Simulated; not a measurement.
Measured values for gaseous C2H4O2S, SMILES `O=S1(=O)CC1`, which the calculations below try to reproduce:

- O–S bond length: 1.439 Å (S-O; a printed reference work)
- C–C bond length: 1.59 Å (C-C; a printed reference work)
- C–S bond length: 1.731 Å (C-S; a printed reference work)

Isolated molecule at its PBE0-D4/def2-TZVP geometry; functionals in def2-TZVPP (B3LYP with VWN-RPA, HSE06 in its plane-wave form), frozen cores in correlated methods, CBS from the def2 triple- and quadruple-zeta sets.

```xyz
9

O     2.043   -0.260    0.491
S     0.921    0.401   -0.110
O     1.066    1.612   -0.864
C    -0.586    0.213    0.717
C    -0.377   -0.632   -0.602
H    -0.577   -0.341    1.648
H    -1.293    1.032    0.656
H    -0.957   -0.326   -1.464
H    -0.241   -1.699   -0.472
```

O–S bond length. PBE0-D4/def2-TZVP gives 1.434 Å at equilibrium, -0.005 Å from the printed value. Lengths from spectra or diffraction are often vibrational averages, up to about 0.01 Å longer.

C–C bond length. PBE0-D4/def2-TZVP gives 1.580 Å at equilibrium, -0.010 Å from the printed value. Lengths from spectra or diffraction are often vibrational averages, up to about 0.01 Å longer.

C–S bond length. PBE0-D4/def2-TZVP gives 1.730 Å at equilibrium, -0.001 Å from the printed value. Lengths from spectra or diffraction are often vibrational averages, up to about 0.01 Å longer.
